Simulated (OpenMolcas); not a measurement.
# PH (SMILES [PH]), step by step

Aim: a series of 9 runs (ROHF/cc-pVTZ, CASSCF(6,5)/cc-pVTZ, CASPT2(6,5)/cc-pVTZ, CASPT2[IPEA 0](6,5)/cc-pVTZ, SC-NEVPT2(6,5)/cc-pVTZ, PC-NEVPT2(6,5)/cc-pVTZ, MC-PDFT[tPBE](6,5)/cc-pVTZ, MC-PDFT[ftPBE](6,5)/cc-pVTZ, and more) of PH. 

The calculation is run with OpenMolcas 26.06.

**What is known from experiment.**

The values here are for the free PH radical in the gas phase and its deuterated form PD, all taken from reference works. For the X ³Σ⁻ ground state, an equilibrium P–H bond length of 1.422 Å is tabulated [2]. Rotational analysis of the emission bands of ³¹P²H gives r₀ = 1.429 Å in the same state and 1.461 Å in the excited A ³Π state [3], so the bond lengthens by 0.032 Å on excitation. The r₀ values are effective lengths for the lowest vibrational level and include zero-point motion, which makes them longer than the equilibrium length by roughly 0.01 Å.

The rotational constants B₀, from the electronic emission spectrum, are 8.412 cm⁻¹ (X ³Σ⁻) and 8.025 cm⁻¹ (A ³Π) for ³¹P¹H, and 4.363 and 4.175 cm⁻¹ for the same two states of ³¹P²H [3]. Deuteration nearly halves B₀ because it almost doubles the reduced mass, while the drop from X to A in both isotopologues reflects the longer bond of the excited state. These constants also refer to the lowest vibrational level, and so lie slightly below the equilibrium constants.

The harmonic frequency ωₑ of the ground state is tabulated as 2380 cm⁻¹ [2], but this is an old value, and later measurements give about 2365 cm⁻¹. The electron affinity of the neutral radical is 1.03 eV [1].

Sources

[1] a printed reference work, on molecular dipole moments, polarizabilities and electron affinities
[2] a printed reference work, on ab initio calculations of small molecule properties
[3] a printed reference work, on spectroscopic constants of diatomic molecules

The runs below aren't set against these values.

## Step 1: The system as given

PH has 2 atoms, charge 0, and is taken as a triplet. As SMILES, `[PH]`. The coordinates come from a PBE0-D4/def2-TZVP relaxation.

Bond lengths: P1–H2 1.428 Å.

## Step 2: A single-point energy at ROHF/cc-pVTZ (run 1)

input.xyz

```xyz
2

P      0.000000     0.000000    -0.014610
H      0.000000     0.000000     1.413680
```

step1.input

```
&GATEWAY
BasLib=$CurrDir
Coord=input.xyz
Basis=cc-pVTZ
Group=NoSym
&SEWARD
&SCF
UHF
Spin=3
PrOrbitals=1 1
&RASSCF
FileOrb=$Project.UnaOrb
Spin=3
Nactel=2 0 0
Inactive=7
Ras2=2
OutOrbitals=Canonical
OrbListing=Few
```

The basis set cc-pVTZ is read from a file made from the Basis Set Exchange's data (not shown).

Started as:

```console
$ export MOLCAS_MEM=1860
$ pymolcas step1.input > step1.log
```

What it wrote:

```text
--- Start Module: gateway ---
[...]
--- Stop Module: gateway /rc=_RC_ALL_IS_WELL_ ---
[...]
      Basis functions           48
[...]
--- Start Module: scf ---
[...]
       Convergence after  12 Iterations
[...]
::    Total SCF energy                               -341.2976996966
[...]
      Total spin, S                                     1.0089878957
[...]
--- Stop Module: scf /rc=_RC_ALL_IS_WELL_ ---
[...]
--- Start Module: rasscf ---
[...]
      Number of active orbitals                  2
[...]
      Spin quantum number                      1.0
[...]
      Active orbitals                            2
[...]
      Number of CSFs                             1
[...]
      Number of root(s) required                 1
[...]
      Convergence after  7 iterations
[...]
      printout of CI-coefficients larger than  0.05 for root  1
      energy=    -341.290513
      conf/sym  11     Coeff  Weight
             1  uu   1.00000 1.00000
      Natural orbitals and occupation numbers for root  1
      sym 1:   1.000000   1.000000
      ************************************************************************************************************************
      *                                                    Final results                                                     *
[...]
::    RASSCF root number  1 Total energy:   -341.29051262
[...]
      Total electronic charge=   16.000000
      Total            charge=   -0.000000
[...]
      Dipole Moment (debye):
      Origin of the operator (angstrom)=    0.0000    0.0000    0.0304
                   X=  3.7332E-09               Y=  2.6166E-10               Z=  5.2799E-01           Total=  5.2799E-01
      Quadrupole Moment (debye*angstrom):
[...]
--- Stop Module: rasscf /rc=_RC_ALL_IS_WELL_ ---
[...]
```

Wall time 3.9 s (1 thread of Intel Xeon Platinum 8259CL at 2.50GHz (Skylake/Cascade Lake), shared host); peak memory 0.38 GiB.

## Step 3: The energy at CASSCF(6,5)/cc-pVTZ (run 2)

input.xyz is that of step 2.

step2.input

```
>>> EXPORT MOLCAS_PRINT=2

&GATEWAY
 BasLib=$CurrDir
 Coord=input.xyz
 Basis=cc-pVTZ
 Group=NoSym

&SEWARD

&RASSCF
 FileOrb=$CurrDir/step1.RasOrb
 Spin=3
 Nactel=6 0 0
 Inactive=5
 Ras2=5
 OrbListing=Few
```

The basis set cc-pVTZ is read from a file made from the Basis Set Exchange's data (not shown).

Started as:

```console
$ export MOLCAS_MEM=1860
$ pymolcas step2.input > step2.log
```

What it wrote:

```text
--- Start Module: gateway ---
[...]
--- Stop Module: gateway /rc=_RC_ALL_IS_WELL_ ---
--- Start Module: seward ---
[...]
      Basis functions           48
--- Stop Module: seward /rc=_RC_ALL_IS_WELL_ ---
[...]
--- Start Module: rasscf ---
[...]
      Number of active orbitals                  5
[...]
      Spin quantum number                      1.0
[...]
      Active orbitals                            5
[...]
      Number of CSFs                            45
[...]
      Number of root(s) required                 1
[...]
      Convergence after 16 iterations
[...]
      printout of CI-coefficients larger than  0.05 for root  1
      energy=    -341.310912
      conf/sym  11111     Coeff  Weight
             1  22uu0  -0.98924 0.97860
             9  u2duu   0.06573 0.00432
            19  u2uud  -0.05367 0.00288
            30  20uu2   0.10805 0.01167
      Natural orbitals and occupation numbers for root  1
      sym 1:   1.989211   1.976644   1.000000   1.000000   0.034145
      ************************************************************************************************************************
      *                                                    Final results                                                     *
[...]
::    RASSCF root number  1 Total energy:   -341.31091230
[...]
      Total electronic charge=   16.000000
      Total            charge=   -0.000000
[...]
      Dipole Moment (debye):
      Origin of the operator (angstrom)=    0.0000    0.0000    0.0304
                   X= -8.7330E-12               Y=  1.1354E-12               Z=  5.5648E-01           Total=  5.5648E-01
      Quadrupole Moment (debye*angstrom):
[...]
--- Stop Module: rasscf /rc=_RC_ALL_IS_WELL_ ---
[...]
```

Run time: 3 s. Hardware: 1 thread of Intel Xeon Platinum 8259CL at 2.50GHz (Skylake/Cascade Lake), shared host; peak memory 0.38 GiB.

Runs 3 to 8 aren't shown in full; the table further down has their settings and results.

## Step 4: A single-point energy at MRCI(6,5)/cc-pVTZ (run 9)

input.xyz is that of step 3.

step9.input

```
>>> EXPORT MOLCAS_PRINT=2

&GATEWAY
 BASLIB
 $CurrDir
 COORD
 input.xyz
 BASIS
 cc-pVTZ
 GROUP
 NoSym

&SEWARD

&RASSCF
 FILEORB
 $CurrDir/step2.RasOrb
 SPIN
 3
 NACTEL
 6 0 0
 INACTIVE
 5
 RAS2
 5
 ORBLISTING
 Few

&MOTRA
 LUMORB
 FROZEN
 5

&GUGA
 ELECTRONS
 6
 SPIN
 3
 INACTIVE
 0
 ACTIVE
 5
 CIALL
 1

&MRCI
 SDCI
```

The basis set cc-pVTZ is read from a file made from the Basis Set Exchange's data (not shown).

Started as:

```console
$ export MOLCAS_MEM=1860
$ pymolcas step9.input > step9.log
```

What it wrote:

```text
--- Start Module: gateway ---
[...]
--- Stop Module: gateway /rc=_RC_ALL_IS_WELL_ ---
[...]
      Basis functions           48
[...]
      Number of active orbitals                  5
[...]
      Spin quantum number                      1.0
[...]
      Active orbitals                            5
[...]
      Number of CSFs                            45
[...]
      Number of root(s) required                 1
[...]
      Convergence after  4 iterations
[...]
      printout of CI-coefficients larger than  0.05 for root  1
      energy=    -341.310912
      conf/sym  11111     Coeff  Weight
             1  22uu0  -0.98924 0.97860
             9  u2duu   0.06573 0.00432
            19  u2uud  -0.05367 0.00288
            30  20uu2   0.10805 0.01167
      Natural orbitals and occupation numbers for root  1
      sym 1:   1.989211   1.976644   1.000000   1.000000   0.034145
      ************************************************************************************************************************
      *                                                    Final results                                                     *
[...]
::    RASSCF root number  1 Total energy:   -341.31091230
[...]
      Dipole Moment (debye):
      Origin of the operator (angstrom)=    0.0000    0.0000    0.0304
                   X= -4.2748E-12               Y=  1.0363E-12               Z=  5.5648E-01           Total=  5.5648E-01
      Quadrupole Moment (debye*angstrom):
[...]
      *** WARNING: Default frozen orbitals is overwritten by user input.
      *** Default values:   5
[...]
--- Start Module: guga ---
[...]
--- Stop Module: guga /rc=_RC_ALL_IS_WELL_ ---
--- Start Module: mrci ---
[...]
       (But an ACPF correction will be computed)
       USE THE DEFAULT ACPF G-VALUE GFAC=  0.33333333333333331
[...]
                      CI ENERGY:  -341.42827287
[...]
                ACPF CORRECTION:    -0.00526493
[...]
      Total electronic charge=   16.000000
      Total            charge=    0.000000
[...]
     ACPF CORRECTION:     -0.00526493
[...]
  CI State   1     Total energy:   -341.42827287     QDav:     -0.00807860     QACPF:     -0.00526493
[...]
--- Stop Module: mrci /rc=_RC_ALL_IS_WELL_ ---
[...]
```

Wall time 4.5 s (1 thread of Intel Xeon Platinum 8259CL at 2.50GHz (Skylake/Cascade Lake), shared host); peak memory 0.38 GiB.

## Step 5: Overview of the runs

```
run                        level   active rule  inactive  energy (Eh)  dipole moment (D) of the reference  wall time
  1                 ROHF/cc-pVTZ             –         –  -341.290513                                0.53      3.9 s
  2          CASSCF(6,5)/cc-pVTZ  full valence         5  -341.310912                                0.56        3 s
  3          CASPT2(6,5)/cc-pVTZ  full valence         5  -341.410200                                0.56      3.3 s
  4  CASPT2[IPEA 0](6,5)/cc-pVTZ  full valence         5  -341.418325                                0.56      3.3 s
  5       SC-NEVPT2(6,5)/cc-pVTZ  full valence         5  -341.405020                                0.56      2.8 s
  6       PC-NEVPT2(6,5)/cc-pVTZ  full valence         5  -341.405973                                0.56      2.7 s
  7   MC-PDFT[tPBE](6,5)/cc-pVTZ  full valence         5  -341.712334                                0.56      3.6 s
  8  MC-PDFT[ftPBE](6,5)/cc-pVTZ  full valence         5  -341.788169                                0.56      2.9 s
  9            MRCI(6,5)/cc-pVTZ  full valence         5  -341.428273                                0.56      4.5 s
```

## Step 6: Outcome

| quantity | value |
| --- | --- |
| run 9, MRCI(6,5)/cc-pVTZ: total energy | -341.42827 Eh |
| run 9, MRCI(6,5)/cc-pVTZ: dipole moment (CASSCF density) | 0.56 D |

In words: Below the ROHF energy at the same shape and in the same basis (cc-pVTZ): CASSCF(6,5) -20.4 mEh; CASPT2(6,5) -119.7 mEh; CASPT2[IPEA 0](6,5) -127.8 mEh; SC-NEVPT2(6,5) -114.5 mEh; PC-NEVPT2(6,5) -115.5 mEh; MRCI(6,5) -137.8 mEh. Active-space methods hold only the correlation inside their space unless a perturbation or CI step follows. All runs together took 30 s, the longest 4.5 s.
